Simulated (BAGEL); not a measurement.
**A workflow on CH6Si (SMILES C[SiH3])**

Aim: a single-point energy (HF/cc-pVDZ), then the energy (NEVPT2(2,2)/cc-pVDZ), then the energy (CASPT2(2,2)/cc-pVDZ) of CH6Si. 

Program for the calculation: BAGEL 1.2.2.

**Experimental background.**

Methylsilane is a symmetric rotor whose threefold axis runs along the C–Si bond. A compilation of rotational spectroscopy gives the rotational constant B, perpendicular to that axis, as 10968.96 MHz [5]. The compiled C–Si bond length is 1.867 Å [4], and the compiled electric dipole moment of the gas-phase molecule is 0.735 D [1].

The gas-phase heat of formation from the elements is listed as −8.0 kcal/mol, a compiled experimental value [3]. For breaking one Si–H bond to give CH₃SiH₂ and H, a reference work lists an enthalpy of 374.9 kJ/mol at 298 K [6]; this is an older value, and later work puts it higher. Zero-point energy, only partly offset by thermal terms, places this enthalpy roughly 20 kJ/mol below the static bond energy.

Fragmentation on ionization was studied in the gas phase by electron impact with the retarding potential difference method. The compiled appearance energies are 11.45 ± 0.05 eV for CH₄Si⁺, formed with loss of H₂, 11.80 ± 0.05 eV for CH₅Si⁺, formed with loss of H, and 14.05 ± 0.05 eV for CH₃Si⁺, formed with loss of H₂ and H [2]. Among these three channels, loss of H₂ thus opens first, 0.35 eV below loss of a hydrogen atom. These energies are onsets of ion formation, not adiabatic reaction energies.

Sources

[1] a printed reference work, on gas-phase electric dipole moments of small molecules
[2] a printed reference work, on ionization and appearance potentials of silicon compounds
[3] a printed reference work, on calculated and experimental heats of formation of molecules
[4] a printed reference work, on pi bonding and geometry of small molecules
[5] a printed reference work, on rotational energy levels of symmetric rotor molecules
[6] a printed reference work, on bond dissociation energies of polyatomic molecules

The runs below aren't set against these values.

**1. The molecule**

CH6Si has 8 atoms, charge 0, and is taken as a singlet. SMILES: `C[SiH3]`. The C1–H5 distance was set to 2.512 Å, away from the relaxed value. At this shape a bond of the SMILES string is far longer than usual.

Bond lengths: C1–Si2 1.871 Å, C1–H3 1.092 Å, C1–H4 1.092 Å, Si2–H6 1.488 Å, Si2–H7 1.488 Å, Si2–H8 1.488 Å. Angles: C1–Si2–H6 110.7°, C1–Si2–H7 110.7°, C1–Si2–H8 110.7°, Si2–C1–H3 110.8°, Si2–C1–H4 110.8°, H6–Si2–H7 108.2°, H6–Si2–H8 108.2°, H7–Si2–H8 108.2°, H3–C1–H4 108.1°.

**2. A single-point energy at HF/cc-pVDZ (density fitting with svp-jkfit) (run 1)**

File hf.json:

```json
{ "bagel": [

{
  "title": "molecule",
  "basis": "cc-pvdz.json",
  "df_basis": "svp-jkfit",
  "angstrom": "true",
  "geometry": [
    { "atom": "C", "xyz": [   -0.530019,   -1.113490,   -0.688680 ] },
    { "atom": "Si", "xyz": [   -0.186099,   -1.567780,    1.093120 ] },
    { "atom": "H", "xyz": [   -1.588989,   -1.240720,   -0.923960 ] },
    { "atom": "H", "xyz": [    0.046951,   -1.744650,   -1.368180 ] },
    { "atom": "H", "xyz": [    0.086600,    1.280720,   -1.133860 ] },
    { "atom": "H", "xyz": [   -0.973479,   -0.707010,    2.017010 ] },
    { "atom": "H", "xyz": [    1.257041,   -1.393240,    1.411490 ] },
    { "atom": "H", "xyz": [   -0.551629,   -2.986440,    1.354400 ] }
  ]
},
{ "title": "hf", "charge": 0 },
{ "title": "print", "file": "orbitals.molden", "orbitals": "true" }

]}
```

The basis set cc-pVDZ is read from a file made from the Basis Set Exchange's data (not shown).

Launch:

```bash
$ BAGEL_NUM_THREADS=1 BAGEL hf.json > hf.out
```

The program printed:

```text
* using 1 threads per process

  ===============================================================
  ===============================================================

  *** Geometry ***

  { "atom" : "C", "xyz" : [     -1.001591,     -2.104191,     -1.301417 ] },
  { "atom" : "Si", "xyz" : [     -0.351676,     -2.962675,      2.065697 ] },
  { "atom" : "H", "xyz" : [     -3.002754,     -2.344621,     -1.746031 ] },
  { "atom" : "H", "xyz" : [      0.088725,     -3.296911,     -2.585485 ] },
  { "atom" : "H", "xyz" : [      0.163650,      2.420210,     -2.142685 ] },
  { "atom" : "H", "xyz" : [     -1.839609,     -1.336055,      3.811596 ] },
  { "atom" : "H", "xyz" : [      2.375463,     -2.632842,      2.667330 ] },
  { "atom" : "H", "xyz" : [     -1.042428,     -5.643554,      2.559445 ] },

  Number of auxiliary basis functions:      311

  Since a DF basis is specified, we compute 2- and 3-index integrals:
    o Being stored without compression. Storage requirement is 0.010 GB

  Number of basis functions:       62
  Number of electrons      :       26

    * METHOD: MOLECULE                             0.08

  *** RHF ***

  === Nuclear Repulsion ===
    59.8992586132

      * DIIS with orbital gradients will be used.

  === RHF iteration (cc-pvdz.json) ===
      0       -329.87359139          0.01986675           0.01
      1       -329.96060816          0.01854236           0.01
      2       -330.06978714          0.00260953           0.01
      3       -330.07411975          0.00045775           0.01
      4       -330.07430803          0.00013630           0.01
      5       -330.07432991          0.00005744           0.01
      6       -330.07433157          0.00000679           0.02
      7       -330.07433161          0.00000199           0.01
      8       -330.07433161          0.00000052           0.01
      9       -330.07433161          0.00000021           0.01
     10       -330.07433161          0.00000005           0.01
     11       -330.07433161          0.00000002           0.01
     12       -330.07433161          0.00000001           0.01
    * SCF iteration converged.

    * Permanent dipole moment:
           (    0.266598,     0.885613,    -0.022813) a.u.

    * METHOD: HF                                   0.25

    * METHOD: PRINT                                0.01

  ===============================================================
```

It took 0.54 s on 1 thread of Intel Xeon Platinum 8488C (Sapphire Rapids), shared host; peak memory 0.15 GiB.

**3. The energy at NEVPT2(2,2)/cc-pVDZ (density fitting with svp-jkfit) (run 2)**

File nevpt2.json:

```json
{ "bagel": [

{
  "title": "molecule",
  "basis": "cc-pvdz.json",
  "df_basis": "svp-jkfit",
  "angstrom": true,
  "geometry": [
    { "atom": "C", "xyz": [   -0.530019,   -1.113490,   -0.688680 ] },
    { "atom": "Si", "xyz": [   -0.186099,   -1.567780,    1.093120 ] },
    { "atom": "H", "xyz": [   -1.588989,   -1.240720,   -0.923960 ] },
    { "atom": "H", "xyz": [    0.046951,   -1.744650,   -1.368180 ] },
    { "atom": "H", "xyz": [    0.086600,    1.280720,   -1.133860 ] },
    { "atom": "H", "xyz": [   -0.973479,   -0.707010,    2.017010 ] },
    { "atom": "H", "xyz": [    1.257041,   -1.393240,    1.411490 ] },
    { "atom": "H", "xyz": [   -0.551629,   -2.986440,    1.354400 ] }
  ]
},
{ "title": "hf" },
{ "title": "nevpt2", "nstate": 1, "nact": 2, "nclosed": 12, "active": [13, 14], "maxiter": 200, "natocc": true, "ncore": 6 },
{ "title": "print", "file": "orbitals.molden", "orbitals": true }

]}
```

The basis set cc-pVDZ is read from a file made from the Basis Set Exchange's data (not shown).

Launch:

```bash
$ BAGEL_NUM_THREADS=1 BAGEL nevpt2.json > nevpt2.out
```

The program printed:

```text
* using 1 threads per process

  ===============================================================
  ===============================================================

  *** Geometry ***

  { "atom" : "C", "xyz" : [     -1.001591,     -2.104191,     -1.301417 ] },
  { "atom" : "Si", "xyz" : [     -0.351676,     -2.962675,      2.065697 ] },
  { "atom" : "H", "xyz" : [     -3.002754,     -2.344621,     -1.746031 ] },
[... 4 lines of this table left out ...]
  { "atom" : "H", "xyz" : [     -1.042428,     -5.643554,      2.559445 ] },

  Number of auxiliary basis functions:      311

  Since a DF basis is specified, we compute 2- and 3-index integrals:
    o Being stored without compression. Storage requirement is 0.010 GB

[... 18 lines left out ...]
    * SCF iteration converged.
[... 1 line left out ...]
    * Permanent dipole moment:
[... 28 lines left out ...]
    * Second-order optimization converged. *

     guess   0:   closed 1.                   open ..

  === FCI iteration ===

      0  0      -330.06210412     9.08e-02      0.00
      1  0      -330.16006727     1.39e-02      0.00
      2  0 *    -330.16209642     8.10e-16      0.00

     * ci vector, state   0, <S^2> = 0.0000
       2.     0.8754046589
       .2    -0.4833908183

  === DF-NEVPT2 calculation ===

    * 3-index integral transformation done
    * assembly done

      NEVPT2 correlation energy:   -0.2285754758      0.06

          (+0)     -0.1841720060
          (+0)'    -0.0088405860
          (+1)     -0.0068740448
          (+1)'    -0.0000000000
          (+2)     -0.0001877169
          (-1)     -0.0275775885
          (-1)'     0.0000000000
          (-2)     -0.0009235336

      NEVPT2 total energy:       -330.3906718976

    * METHOD: NEVPT2                               0.94

    * METHOD: PRINT                                0.01

  ===============================================================
```

Run time: 1.6 s. Hardware: 1 thread of Intel Xeon Platinum 8488C (Sapphire Rapids), shared host; peak memory 0.15 GiB.

**4. The energy at CASPT2(2,2)/cc-pVDZ (density fitting with svp-jkfit) (run 3)**

File input.json:

```json
{ "bagel" : [

{
  "title" : "molecule",
  "basis" : "cc-pvdz.json",
  "df_basis" : "svp-jkfit",
  "angstrom" : "true",
  "geometry" : [
    { "atom" : "C", "xyz" : [   -0.530019,   -1.113490,   -0.688680 ] },
    { "atom" : "Si", "xyz" : [   -0.186099,   -1.567780,    1.093120 ] },
    { "atom" : "H", "xyz" : [   -1.588989,   -1.240720,   -0.923960 ] },
    { "atom" : "H", "xyz" : [    0.046951,   -1.744650,   -1.368180 ] },
    { "atom" : "H", "xyz" : [    0.086600,    1.280720,   -1.133860 ] },
    { "atom" : "H", "xyz" : [   -0.973479,   -0.707010,    2.017010 ] },
    { "atom" : "H", "xyz" : [    1.257041,   -1.393240,    1.411490 ] },
    { "atom" : "H", "xyz" : [   -0.551629,   -2.986440,    1.354400 ] }
  ]
},
{
  "title" : "hf"
},
{
  "title" : "casscf",
  "nstate" : 1,
  "nact" : 2,
  "nclosed" : 12,
  "active" : [13, 14],
  "maxiter" : 200,
  "natocc" : "true"
},
{
  "title" : "print",
  "file" : "orbitals.molden",
  "orbitals" : "true"
},
{
  "title" : "smith",
  "method" : "caspt2",
  "ms" : "true",
  "xms" : "true",
  "sssr" : "true",
  "shift" : 0.2,
  "shift_imag" : "true",
  "ncore" : 6
}

]}
```

The basis set cc-pVDZ is read from a file made from the Basis Set Exchange's data (not shown).

Launch:

```bash
$ BAGEL_NUM_THREADS=1 BAGEL input.json > input.out
```

The program printed:

```text
* using 1 threads per process

  ===============================================================
  ===============================================================

  *** Geometry ***

  { "atom" : "C", "xyz" : [     -1.001591,     -2.104191,     -1.301417 ] },
  { "atom" : "Si", "xyz" : [     -0.351676,     -2.962675,      2.065697 ] },
  { "atom" : "H", "xyz" : [     -3.002754,     -2.344621,     -1.746031 ] },
[... 4 lines of this table left out ...]
  { "atom" : "H", "xyz" : [     -1.042428,     -5.643554,      2.559445 ] },

  Number of auxiliary basis functions:      311

  Since a DF basis is specified, we compute 2- and 3-index integrals:
    o Being stored without compression. Storage requirement is 0.010 GB

[... 18 lines left out ...]
    * SCF iteration converged.
[... 1 line left out ...]
    * Permanent dipole moment:
[... 27 lines left out ...]
    * Second-order optimization converged. *
[... 9 lines left out ...]
     * ci vector, state   0, <S^2> = 0.0000
[... 16 lines left out ...]
    * Zeroth order energy : state  0       -0.4405884681
[... 4 lines left out ...]
       #      aibj      arbs      arbi      airj      risj      airs      arst      rist         Etot      error   time
[... 2 lines left out ...]
       0  -0.18312  -0.00119  -0.02982  -0.00764  -0.00030  -0.00911  -0.00000  -0.00000   -0.2311766  0.0007552   0.03
       1  -0.18314  -0.00119  -0.02985  -0.00766  -0.00031  -0.00919  -0.00000  -0.00000   -0.2313312  0.0000832   0.02
       2  -0.18314  -0.00119  -0.02985  -0.00766  -0.00031  -0.00919  -0.00000  -0.00000   -0.2313333  0.0000097   0.02
       3  -0.18314  -0.00119  -0.02985  -0.00766  -0.00031  -0.00919  -0.00000  -0.00000   -0.2313333  0.0000014   0.02
       4  -0.18314  -0.00119  -0.02985  -0.00766  -0.00031  -0.00919   0.00000  -0.00000   -0.2313333  0.0000002   0.02

      ------------------------------------------------------------------------------------------------------------------

    * CASPT2 energy : state  0     -330.3952036095
        w/o shift correction       -330.3934297178
        reference weight              0.9141363134

    * METHOD: SMITH                                0.16

  ===============================================================
```

Run time: 1.6 s. Hardware: 1 thread of Intel Xeon Platinum 8488C (Sapphire Rapids), shared host; peak memory 0.15 GiB.

**5. Outcome**

```
                                quantity          value
         run 1, HF/cc-pVDZ: total energy  -330.07433 Eh
        run 1, HF/cc-pVDZ: dipole moment         2.35 D
          run 1, HF/cc-pVDZ: HOMO energy       -8.88 eV
          run 1, HF/cc-pVDZ: LUMO energy       -0.22 eV
        run 1, HF/cc-pVDZ: HOMO–LUMO gap        8.65 eV
run 2, NEVPT2(2,2)/cc-pVDZ: total energy  -330.39067 Eh
run 3, CASPT2(2,2)/cc-pVDZ: total energy  -330.39520 Eh
```

In words: One bond (run 1, HF/cc-pVDZ) is far stretched, which a spin-restricted single reference describes badly; a broken-symmetry solution may lie lower.
